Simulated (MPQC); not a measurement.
**HF/3-21G (hessian update BFGS) run of ICl (iodine monochloride)**

Wanted: a structure relaxation of ICl (iodine monochloride). 

The calculation is run with MPQC 2.3.1.

3 further runs of the same task are left out: 1 that didn't finish, 2 set aside as unsound or not needed.

### Step 1. The system as given

ICl: 2 atoms, total charge 0, spin state singlet. SMILES: `ClI`. All atoms were displaced at random from a relaxed shape. The run starts from this shape.

Bond lengths: Cl1–I2 2.316 Å.

### Step 2. A geometry optimisation at HF/3-21G (hessian update BFGS)

input.in reads:

```
% ClI
molecule<Molecule>: (
    symmetry = c1
    unit = angstrom
    { atoms geometry } = {
        Cl [ -0.019008     0.031471    -0.037675 ]
        I  [ -0.015529    -0.000569     2.278481 ]
    }
)
basis<GaussianBasisSet>: (
    name = "3-21G"
    molecule = $:molecule
    basisdir = "."
    puream = yes
)
mpqc: (
    checkpoint = no
    savestate = no
    restart = no
    do_energy = yes
    do_gradient = no
    optimize = yes
    coor<CartMolecularCoor>: (
        molecule = $:molecule
    )
    mole<CLHF>: (
        molecule = $:molecule
        basis = $:basis
        total_charge = 0
        memory = 1000000000
        print_evals = yes
        maxiter = 60
        coor = $..:coor
    )
    opt<QNewtonOpt>: (
        function = $..:mole
        max_iterations = 40
        update<BFGSUpdate>: ()
        convergence<MolEnergyConvergence>: (
            cartesian = yes
            energy = $..:..:mole
        )
    )
)
```

The basis set 3-21G is read from a file made from the Basis Set Exchange's data (not shown).

Command:

```
$ mpqc input.in > input.out
```

**Question.** What will come out? Wanted: total energy at the end; HOMO energy; LUMO energy; HOMO–LUMO gap; bond length.

**Answer.** As computed:

At HF/3-21G (hessian update BFGS):

| quantity | value |
| --- | --- |
| total energy at the end | -7344.58979 Eh |
| HOMO energy | -10.89 eV |
| LUMO energy | -1.19 eV |
| HOMO–LUMO gap | 9.70 eV |
| bond length | 2.492 Å |

At the final geometry: Bond lengths: Cl1–I2 2.492 Å. The optimisation took 5 steps and changed the energy by -0.250 eV. Relativity is left out although the molecule holds a heavy atom.

**Sources of the measured values.**

All values here are compiled ones from reference works and refer to the gas.

Thermochemistry gives a small positive enthalpy of formation from the elements. At 298 K it is 17.5 ± 0.1 kJ/mol [2], and another compilation has a standard value of 4.25 kcal/mol [1], about 18 kJ/mol. At 0 K the values are 19.1 ± 0.1 kJ/mol [2] and 4.574 ± 0.025 kcal/mol [3], which agree within their uncertainties. The reference state of iodine is the crystal, so a calculated formation enthalpy also needs the energy of solid iodine; the dissociation energy avoids this.

For dissociation into atoms, compiled thermochemical data give 49.6 kcal/mol at 298 K [4]. This is slightly low for that temperature, where the usual value is a little over 50 kcal/mol. Other compilations give an experimental bond energy of 50.5 kcal/mol [5] and a dissociation energy of 2.16 eV [6], about 50 kcal/mol. A static calculation without spin-orbit coupling overestimates the dissociation energy by roughly 0.35 eV, mostly because it misses the fine-structure lowering of the free iodine atom, and by a further 0.02 eV or so if zero-point energy is omitted.

Ionisation of the molecule requires 10.088 ± 0.01 eV [2].

For the bond length, a compilation based mainly on molecular spectroscopy gives 2.32 Å [7], and another gives 2.3207 Å [8].

Hyperfine structure in the microwave rotational spectrum gives a ³⁵Cl quadrupole coupling constant, eQq/h, of −82.5 MHz [10]; the same magnitude appears in a second compilation [9]. This is an older result, and later work gives about −86 MHz. For ¹²⁷I the compiled magnitude is 2944 MHz [9], also an old value, with later measurements slightly smaller.

Sources

[1] a printed reference work, on standard formation enthalpies of inorganic substances
[2] a printed reference work, on gas-phase ionization energies and ion thermochemistry of chlorine compounds
[3] a printed reference work, on enthalpies of formation of small gas molecules
[4] a printed reference work, on bond dissociation energies of gaseous molecules
[5] a printed reference work, on polar covalence and bond energies of gaseous halides
[6] a printed reference work, on electron affinities and diatomic molecule dissociation energies
[7] a printed reference work, on bond energies and bond lengths of simple molecules
[8] a printed reference work, on bond force constants and lengths of diatomic molecules
[9] a printed reference work, on nuclear quadrupole coupling in diatomic halides
[10] a printed reference work, on nuclear quadrupole coupling constants and chemical bonding

Timing: the MPQC run behind this (2 atoms in its input) took 3.3 s of wall time on one thread of Intel Xeon 6975P-C (Granite Rapids). The host was shared with other jobs.
